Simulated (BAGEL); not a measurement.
# SiH3 (silyl radical) at ROHF/cc-pVTZ (density fitting with qzvpp-jkfit)

What is the energy change on altering one bond length of SiH3 (silyl radical) at ROHF/cc-pVTZ (density fitting with qzvpp-jkfit)? 

The results are computed with BAGEL 1.2.2.

**Experimental background.**

The silyl radical is a pyramid of $C_{3v}$ symmetry with three Si–H bonds and an unpaired electron in a silicon orbital of mixed 3s and 3p character; the values below are compiled ones from reference works. The 3p part of that orbital appears in ESR of the radical isolated in krypton, where the $^{29}\mathrm{Si}$ anisotropic coupling constant $B$ has a magnitude of $24$ G [5]. The isotropic $^{1}\mathrm{H}$ coupling of the matrix-trapped radical is $8.1$ G [6]. In krypton the radical rotates, and the observed $g_\perp = 2.005$ and $g_\parallel = 2.007$ [5] are motional averages, not the principal values of a fixed molecule.

The pyramid inverts through a planar form, and its umbrella mode $\nu_2$ ($A_1$) lies at $727.9\ \mathrm{cm^{-1}}$ in the gas [4]. This is an anharmonic interval in a double-well potential, so a harmonic frequency computed at the pyramidal minimum should lie above it.

For the energy of the bonds, the enthalpy of formation of the gas at $298$ K is given as $205.4 \pm 13$ kJ/mol [1] and as $200.4 \pm 2.5$ kJ/mol [2], which agree within their uncertainties. The $\mathrm{H_2Si{-}H}$ dissociation energy is listed as $268$ kJ/mol [3], which is low against the usual value of about $290$ kJ/mol and is doubtful as a benchmark. Adding an electron to the half-filled orbital releases $1.406$ eV, the electron affinity [3].

Sources

[1] a printed reference work, on heats of formation of free radicals
[2] a printed reference work, on enthalpies of formation of free radicals
[3] a printed reference work, on structure and properties of AH3 type molecules
[4] a printed reference work, on vibrational frequencies of pyramidal XH3 molecules
[5] a printed reference work, on ESR of matrix-isolated Group IV hydride radicals
[6] a printed reference work, on EPR hyperfine couplings of small inorganic radicals

The runs below aren't set against these values.

### Step 1. The system as given

SiH3: 4 atoms, total charge 0, spin state doublet. SMILES: `[SiH3]`. The coordinates come from a GFN2-xTB relaxation.

Bond lengths: Si1–H2 1.449 Å, Si1–H3 1.449 Å, Si1–H4 1.448 Å. Angles: H2–Si1–H3 115.4°, H2–Si1–H4 115.4°, H3–Si1–H4 115.3°.

### Step 2. The energy at ROHF/cc-pVTZ (density fitting with qzvpp-jkfit)

input.json reads:

```json
{ "bagel" : [

{
  "title" : "molecule",
  "basis" : "cc-pvtz.json",
  "df_basis" : "qzvpp-jkfit",
  "angstrom" : "true",
  "geometry" : [
    { "atom" : "Si", "xyz" : [    0.206560,   -0.018900,   -0.115090 ] },
    { "atom" : "H", "xyz" : [    0.587110,    0.661780,    1.105640 ] },
    { "atom" : "H", "xyz" : [   -0.194960,   -1.401590,    0.043390 ] },
    { "atom" : "H", "xyz" : [   -0.598710,    0.758710,   -1.033940 ] }
  ]
},
{
  "title" : "rohf",
  "nopen" : 1
},
{
  "title" : "print",
  "file" : "orbitals.molden",
  "orbitals" : "true"
}

]}
```

The basis set cc-pVTZ is read from a file made from the Basis Set Exchange's data (not shown).

Run with:

```
$ BAGEL_NUM_THREADS=1 BAGEL input.json > input.out
```

The program printed:

```text
* using 1 threads per process

  ===============================================================
  ===============================================================

  *** Geometry ***

  { "atom" : "Si", "xyz" : [      0.390342,     -0.035716,     -0.217489 ] },
  { "atom" : "H", "xyz" : [      1.109477,      1.250583,      2.089357 ] },
  { "atom" : "H", "xyz" : [     -0.368421,     -2.648621,      0.081995 ] },
  { "atom" : "H", "xyz" : [     -1.131398,      1.433754,     -1.953863 ] },

  Number of auxiliary basis functions:      182

  Since a DF basis is specified, we compute 2- and 3-index integrals:
    o Being stored without compression. Storage requirement is 0.008 GB

  Number of basis functions:       76
  Number of electrons      :       17

    * METHOD: MOLECULE                             0.02

  *** Open-shell HF ***

  === Nuclear Repulsion ===
    15.9928686370

      * DIIS with orbital gradients will be used.

  === ROHF iteration (cc-pvtz.json) ===
      0       -290.59992237          0.01900796           0.01
      1       -290.62914314          0.00633477           0.01
      2       -290.63330144          0.00258286           0.01
      3       -290.63460562          0.00082261           0.01
      4       -290.63489131          0.00013141           0.01
      5       -290.63498893          0.00004211           0.01
      6       -290.63499392          0.00000808           0.01
      7       -290.63499733          0.00000273           0.01
      8       -290.63499770          0.00000061           0.01
      9       -290.63499773          0.00000018           0.01
     10       -290.63499774          0.00000005           0.01
     11       -290.63499775          0.00000001           0.01
     12       -290.63499776          0.00000000           0.01
    * SCF iteration converged.

    * S^2 (ROHF) is 0.7500

    * Permanent dipole moment:
           (    0.109450,    -0.010053,    -0.061509) a.u.

    * METHOD: ROHF                                 0.13

    * METHOD: PRINT                                0.01

  ===============================================================
```

Run time: 0.32 s. Hardware: 1 thread of AMD EPYC 9R45 (Zen 5), shared host.

### Step 3. The distorted shape

input.json reads:

```json
{ "bagel" : [

{
  "title" : "molecule",
  "basis" : "cc-pvtz.json",
  "df_basis" : "qzvpp-jkfit",
  "angstrom" : "true",
  "geometry" : [
    { "atom" : "Si", "xyz" : [    0.327028,    0.395949,   -0.162639 ] },
    { "atom" : "H", "xyz" : [    0.707578,    1.076629,    1.058091 ] },
    { "atom" : "H", "xyz" : [   -0.194960,   -1.401590,    0.043390 ] },
    { "atom" : "H", "xyz" : [   -0.478242,    1.173559,   -1.081489 ] }
  ]
},
{
  "title" : "rohf",
  "nopen" : 1
},
{
  "title" : "print",
  "file" : "orbitals.molden",
  "orbitals" : "true"
}

]}
```

The basis set cc-pVTZ is read from a file made from the Basis Set Exchange's data (not shown).

Run with:

```
$ BAGEL_NUM_THREADS=1 BAGEL input.json > input.out
```

The program printed:

```text
* using 1 threads per process

  ===============================================================
  ===============================================================

  *** Geometry ***

  { "atom" : "Si", "xyz" : [      0.617993,      0.748235,     -0.307343 ] },
  { "atom" : "H", "xyz" : [      1.337129,      2.034534,      1.999502 ] },
  { "atom" : "H", "xyz" : [     -0.368421,     -2.648621,      0.081995 ] },
  { "atom" : "H", "xyz" : [     -0.903746,      2.217705,     -2.043718 ] },

  Number of auxiliary basis functions:      182

  Since a DF basis is specified, we compute 2- and 3-index integrals:
    o Being stored without compression. Storage requirement is 0.008 GB

  Number of basis functions:       76
  Number of electrons      :       17

    * METHOD: MOLECULE                             0.02

  *** Open-shell HF ***

  === Nuclear Repulsion ===
    14.7548254796

      * DIIS with orbital gradients will be used.

  === ROHF iteration (cc-pvtz.json) ===
      0       -290.56604827          0.01701635           0.01
      1       -290.59430475          0.00585286           0.01
      2       -290.59847535          0.00240787           0.01
      3       -290.59971665          0.00069581           0.01
      4       -290.59997762          0.00010788           0.01
      5       -290.60007070          0.00003586           0.01
      6       -290.60007910          0.00001370           0.01
      7       -290.60008186          0.00000621           0.01
      8       -290.60008205          0.00000169           0.01
      9       -290.60008241          0.00000059           0.01
     10       -290.60008248          0.00000026           0.01
     11       -290.60008248          0.00000005           0.01
     12       -290.60008246          0.00000002           0.01
     13       -290.60008246          0.00000000           0.01
    * SCF iteration converged.

    * S^2 (ROHF) is 0.7500

    * Permanent dipole moment:
           (    0.031297,    -0.301823,    -0.031518) a.u.

    * METHOD: ROHF                                 0.12

    * METHOD: PRINT                                0.01

  ===============================================================
```

It took 0.3 s on 1 thread of AMD EPYC 9R45 (Zen 5), shared host.

### Step 4. Outcome

At ROHF/cc-pVTZ (density fitting with qzvpp-jkfit):

```
                                                          quantity          value
                                         first shape: total energy  -290.63500 Eh
                                        first shape: dipole moment         0.32 D
                                                 first shape: ⟨S²⟩          0.750
                                     distorted shape: total energy  -290.60008 Eh
                                    distorted shape: dipole moment         0.78 D
                                             distorted shape: ⟨S²⟩          0.750
energy change with the Si1–H3 bond stretched from 1.449 to 1.883 Å       0.950 eV
```

What this shows: With the Si1–H3 bond stretched from 1.449 to 1.883 Å the energy rises by 0.95 eV (21.9 kcal/mol). The first shape isn't relaxed at this level, so the change isn't measured from a minimum.
